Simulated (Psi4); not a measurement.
# PH (SMILES [PH]) at 6 levels

Aim: a comparison of 6 runs (U-revPBE/cc-pVTZ, U-wB97X/cc-pVTZ, UCAM-B3LYP/cc-pVTZ, UM06-2X/cc-pVTZ, USVWN5/cc-pVTZ, UCCSD/cc-pVTZ) of PH. 

Program for the calculation: Psi4 1.11.

2 further runs of the same task are left out: 1 that didn't finish, 1 set aside as unsound or not needed.

**What is known from experiment.**

The values here are for the free PH radical in the gas phase and its deuterated form PD, all taken from reference works. For the X ³Σ⁻ ground state, an equilibrium P–H bond length of 1.422 Å is tabulated [2]. Rotational analysis of the emission bands of ³¹P²H gives r₀ = 1.429 Å in the same state and 1.461 Å in the excited A ³Π state [3], so the bond lengthens by 0.032 Å on excitation. The r₀ values are effective lengths for the lowest vibrational level and include zero-point motion, which makes them longer than the equilibrium length by roughly 0.01 Å.

The rotational constants B₀, from the electronic emission spectrum, are 8.412 cm⁻¹ (X ³Σ⁻) and 8.025 cm⁻¹ (A ³Π) for ³¹P¹H, and 4.363 and 4.175 cm⁻¹ for the same two states of ³¹P²H [3]. Deuteration nearly halves B₀ because it almost doubles the reduced mass, while the drop from X to A in both isotopologues reflects the longer bond of the excited state. These constants also refer to the lowest vibrational level, and so lie slightly below the equilibrium constants.

The harmonic frequency ωₑ of the ground state is tabulated as 2380 cm⁻¹ [2], but this is an old value, and later measurements give about 2365 cm⁻¹. The electron affinity of the neutral radical is 1.03 eV [1].

Sources

[1] a printed reference work, on molecular dipole moments, polarizabilities and electron affinities
[2] a printed reference work, on ab initio calculations of small molecule properties
[3] a printed reference work, on spectroscopic constants of diatomic molecules

The runs below aren't set against these values.

## (1) The molecule

PH: 2 atoms, total charge 0, spin state triplet. As SMILES, `[PH]`. The P1–H2 distance was set to 1.643 Å, away from the relaxed value.

Bond lengths: P1–H2 1.643 Å.

## (2) The energy at U-revPBE/cc-pVTZ (run 1)

Input file job.py:

```python
import psi4

psi4.set_memory(1600000000)
psi4.set_num_threads(1)
psi4.core.set_output_file('output.dat', False)

molecule = psi4.geometry("""
0 3
P      0.000000     0.000000    -0.228820
H      0.000000     0.000000     1.413680
symmetry c1
no_reorient
no_com
""")

psi4.set_options({
    'reference': 'uks',
    'puream': True,
    'e_convergence': 1e-09,
    'd_convergence': 1e-08,
    'scf_type': 'pk',
    'dft_radial_points': 99,
    'dft_spherical_points': 590,
    'maxiter': 100,
})

energy_value, wavefunction = psi4.energy('revpbe/cc-pVTZ', return_wfn=True)
psi4.oeprop(wavefunction, 'LOWDIN_CHARGES', 'QUADRUPOLE', 'MAYER_INDICES')
print(f'total energy {energy_value:.8f} hartree = {energy_value * 27.211386:.5f} eV')
```

The run is started by

```console
python job.py
```

output.dat:

```text
[...]
  Running in c1 symmetry.
[...]
  Nuclear repulsion =    4.832668590593608
[...]
  Multiplicity = 3
[...]
  Nalpha       = 9
  Nbeta        = 7
[...]
    Number of basis functions: 48
[...]
   @UKS iter   1:  -341.79092929103894   -3.21769e-01   5.21541e-03 DIIS/ADIIS
[...]
   @UKS iter  10:  -341.81648267553760   -8.86757e-12   5.52822e-09 DIIS
[...]
   @S^2 Observed:                2.008109440E+00
[...]
    Orbital Energies [Eh]
    ---------------------
    Alpha Occupied:
       1A    -76.390673     2A     -6.352042     3A     -4.566666
       4A     -4.566666     5A     -4.561057     6A     -0.547026
       7A     -0.300022     8A     -0.226171     9A     -0.226171
    Alpha Virtual:
      10A     -0.038367    11A      0.159304    12A      0.211268
      13A      0.211268    14A      0.215977    15A      0.215977
      16A      0.236989    17A      0.238346    18A      0.238346
      19A      0.332518    20A      0.454402    21A      0.707984
      22A      0.707984    23A      1.003629    24A      1.162647
      25A      1.162647    26A      1.174206    27A      1.174206
[...]
  @UKS Final Energy:  -341.81648267553760
   => Energetics <=
    Nuclear Repulsion Energy =              4.8326685905936078
    One-Electron Energy =                -481.6996283659887013
    Two-Electron Energy =                 158.4761078584488132
    DFT Exchange-Correlation Energy =     -23.4256307585913248
    Empirical Dispersion Energy =           0.0000000000000000
    VV10 Nonlocal Energy =                  0.0000000000000000
    Total Energy =                       -341.8164826755375998
[...]
 Multipole Moments:
 ------------------------------------------------------------------------------------
     Multipole            Electronic (a.u.)      Nuclear  (a.u.)        Total (a.u.)
 ------------------------------------------------------------------------------------
 L = 1.  Multiply by 2.5417464519 to convert [e a0] to [Debye]
 Dipole X            :         -0.0000000            0.0000000           -0.0000000
 Dipole Y            :         -0.0000000            0.0000000           -0.0000000
 Dipole Z            :          3.8830167           -3.8146390            0.0683777
 Magnitude           :                                                    0.0683777
 L = 2.  Multiply by 1.3450342976 to convert [e a0^2] to [Debye ang]
 Quadrupole XX       :        -10.6952366            0.0000000          -10.6952366
 Quadrupole XY       :          0.0000000            0.0000000            0.0000000
[...]
```

The script printed:

```text
total energy -341.81648268 hartree = -9301.30025 eV
```

It took 5.1 s on 1 thread of Intel Xeon Platinum 8488C (Sapphire Rapids), shared host; peak memory 0.56 GiB.

## (3) Energy and gradient at U-wB97X/cc-pVTZ (run 2)

Input file job.dat:

```
memory 1600 MB

molecule system {
  0 3
  P
  H 1 R2

  R2 = 1.6425
  units angstrom
  symmetry c1
  no_reorient
  no_com
}

set globals {
  reference            uks
  puream               true
  e_convergence        1e-09
  d_convergence        1e-08
  scf_type             pk
  dft_radial_points    99
  dft_spherical_points 590
  maxiter              100
}

E, wfn = gradient('wb97x/cc-pVTZ', return_wfn=True)
oeprop(wfn, 'WIBERG_LOWDIN_INDICES', 'MULLIKEN_CHARGES', 'DIPOLE')
print_variables()
```

The run is started by

```console
psi4 -i job.dat -o job.out -n 1
```

job.out:

```text
[...]
  Running in c1 symmetry.
[...]
  Nuclear repulsion =    4.832668590593607
[...]
  Multiplicity = 3
[...]
  Nalpha       = 9
  Nbeta        = 7
[...]
    Number of basis functions: 48
[...]
   @UKS iter   1:  -341.85247991679660   -5.70054e-01   3.83833e-03 ADIIS/DIIS
[...]
   @UKS iter  11:  -341.86644101427339   -4.32010e-12   5.38981e-09 DIIS
[...]
   @S^2 Observed:                2.008106521E+00
[...]
    Orbital Energies [Eh]
    ---------------------
    Alpha Occupied:
       1A    -77.122451     2A     -6.685713     3A     -4.848680
       4A     -4.848680     5A     -4.842922     6A     -0.733763
       7A     -0.433238     8A     -0.356250     9A     -0.356250
    Alpha Virtual:
      10A      0.071465    11A      0.274293    12A      0.344902
      13A      0.344902    14A      0.353126    15A      0.353126
      16A      0.355500    17A      0.360325    18A      0.360325
      19A      0.458967    20A      0.603453    21A      0.855808
      22A      0.855808    23A      1.151743    24A      1.342148
      25A      1.342148    26A      1.345215    27A      1.345215
[...]
  @UKS Final Energy:  -341.86644101427339
   => Energetics <=
    Nuclear Repulsion Energy =              4.8326685905936069
    One-Electron Energy =                -481.7522572732765411
    Two-Electron Energy =                 152.7931611141898429
    DFT Exchange-Correlation Energy =     -17.7400134457802920
    Empirical Dispersion Energy =           0.0000000000000000
    VV10 Nonlocal Energy =                  0.0000000000000000
    Total Energy =                       -341.8664410142733914
[...]
  -Total Gradient:
     Atom            X                  Y                   Z
    ------   -----------------  -----------------  -----------------
       1        0.000000000000     0.000000000000    -0.054390193033
       2        0.000000000000     0.000000000000     0.054391356797
[...]
 Multipole Moments:
 ------------------------------------------------------------------------------------
     Multipole            Electronic (a.u.)      Nuclear  (a.u.)        Total (a.u.)
 ------------------------------------------------------------------------------------
 L = 1.  Multiply by 2.5417464519 to convert [e a0] to [Debye]
 Dipole X            :         -0.0000000            0.0000000           -0.0000000
 Dipole Y            :         -0.0000000            0.0000000           -0.0000000
 Dipole Z            :         -1.4517960            1.5388931            0.0870971
 Magnitude           :                                                    0.0870971
[...]
  Mulliken Charges: (a.u.)
   Center  Symbol    Alpha    Beta     Spin     Total
       1     P     8.52660  6.48424  2.04236 -0.01083
       2     H     0.47340  0.51576 -0.04236  0.01083
   Total alpha =  9.00000, Total beta =  7.00000, Total charge = -0.00000
  Wiberg Bond Indices using Orthogonal Lowdin Orbitals:
  Total Bond Index:
  Irrep: 1 Size: 2 x 2
                 1                   2
[...]
```

Run time: 8.4 s. Hardware: 1 thread of Intel Xeon Platinum 8488C (Sapphire Rapids), shared host; peak memory 0.56 GiB.

Runs 3 to 5 aren't shown in full; the table further down has their settings and results.

## (4) The energy at UCCSD/cc-pVTZ (run 6)

Input file hp.inp:

```
memory 1.6 GB

molecule m {
  0 3
  P      0.000000     0.000000    -0.228820
  H      0.000000     0.000000     1.413680
  symmetry c1
}

set basis cc-pVTZ
set reference uhf
set puream true
set e_convergence 1e-09
set d_convergence 1e-08
set scf_type pk
set num_frozen_docc 5
set maxiter 100

energy('ccsd')
```

The run is started by

```console
psi4 -i hp.inp -o hp.out -n 1
```

hp.out:

```text
[...]
  Running in c1 symmetry.
[...]
  Nuclear repulsion =    4.832668590593607
[...]
  Multiplicity = 3
[...]
  Nalpha       = 9
  Nbeta        = 7
[...]
    Number of basis functions: 48
[...]
   @UHF iter   1:  -341.26589903515458   -6.75603e-01   2.73233e-03 ADIIS/DIIS
[...]
   @UHF iter  13:  -341.28266215858361   -1.02318e-12   2.78869e-09 DIIS
[...]
   @S^2 Observed:                2.026556671E+00
[...]
    Orbital Energies [Eh]
    ---------------------
    Alpha Occupied:
       1A    -79.986348     2A     -7.525605     3A     -5.427040
       4A     -5.427040     5A     -5.411617     6A     -0.829773
       7A     -0.447461     8A     -0.389310     9A     -0.389310
    Alpha Virtual:
      10A      0.111729    11A      0.305429    12A      0.386104
      13A      0.386104    14A      0.396364    15A      0.396364
      16A      0.400197    17A      0.404917    18A      0.404917
      19A      0.506210    20A      0.685466    21A      0.945564
      22A      0.945564    23A      1.256169    24A      1.484172
      25A      1.484172    26A      1.493883    27A      1.493883
[...]
  @UHF Final Energy:  -341.28266215858361
   => Energetics <=
    Nuclear Repulsion Energy =              4.8326685905936069
    One-Electron Energy =                -481.6455087037343787
    Two-Electron Energy =                 135.5301779545571321
    Total Energy =                       -341.2826621585836619
  UHF NO Occupations:
  HONO-2 :    7  A 1.9886154
  HONO-1 :    8  A 1.0000000
[...]
 Multipole Moments:
 ------------------------------------------------------------------------------------
     Multipole            Electronic (a.u.)      Nuclear  (a.u.)        Total (a.u.)
 ------------------------------------------------------------------------------------
 L = 1.  Multiply by 2.5417464519 to convert [e a0] to [Debye]
 Dipole X            :         -0.0000000            0.0000000           -0.0000000
 Dipole Y            :          0.0000000            0.0000000            0.0000000
 Dipole Z            :         -1.4674445            1.5388931            0.0714486
 Magnitude           :                                                    0.0714486
[...]
      * MP2 total energy                      = -341.390356533799434
[...]
      * CCSD total energy                     = -341.415639668031247
[...]
```

Run time: 6.6 s. Hardware: 1 thread of Intel Xeon Platinum 8488C (Sapphire Rapids), shared host; peak memory 0.39 GiB.

## (5) All runs side by side

```
run               level      task  frozen core orbitals  energy (Eh)  dipole moment (D)  HOMO energy (eV)  LUMO energy (eV)  wall time
  1    U-revPBE/cc-pVTZ    energy                     0  -341.816483               0.17             -6.15             -3.82      5.1 s
  2     U-wB97X/cc-pVTZ  gradient                     0  -341.866441               0.22             -9.69             -1.12      8.4 s
  3  UCAM-B3LYP/cc-pVTZ  gradient                     0  -341.883238               0.17             -8.62             -1.90        9 s
  4     UM06-2X/cc-pVTZ    energy                     0  -341.852259               0.18             -8.27             -2.40      6.6 s
  5      USVWN5/cc-pVTZ    energy                     0  -340.595641               0.26             -6.14             -4.36      3.9 s
  6       UCCSD/cc-pVTZ    energy                     5  -341.415640                  –            -10.59              1.27      6.6 s
```

## (6) Summary of results

```
                                                         quantity          value
                                              run 6: total energy  -341.41564 Eh
run 6: HOMO energy (Hartree–Fock orbitals) (highest over α and β)      -10.59 eV
 run 6: LUMO energy (Hartree–Fock orbitals) (lowest over α and β)        1.27 eV
               run 6: correlation energy (5 core orbitals frozen)     -133.0 mEh
                         run 6: ⟨S²⟩ of the reference determinant          2.027
                                             run 6: T1 diagnostic          0.026
```

**Reading.** Over runs 1, 2, 3, 4, 5 the dipole moment (its size) runs from 0.17 D (UCAM-B3LYP/cc-pVTZ) to 0.26 D (USVWN5/cc-pVTZ). Totals of different functionals can't be ranked against each other. All runs together took 40 s, the longest 9 s.
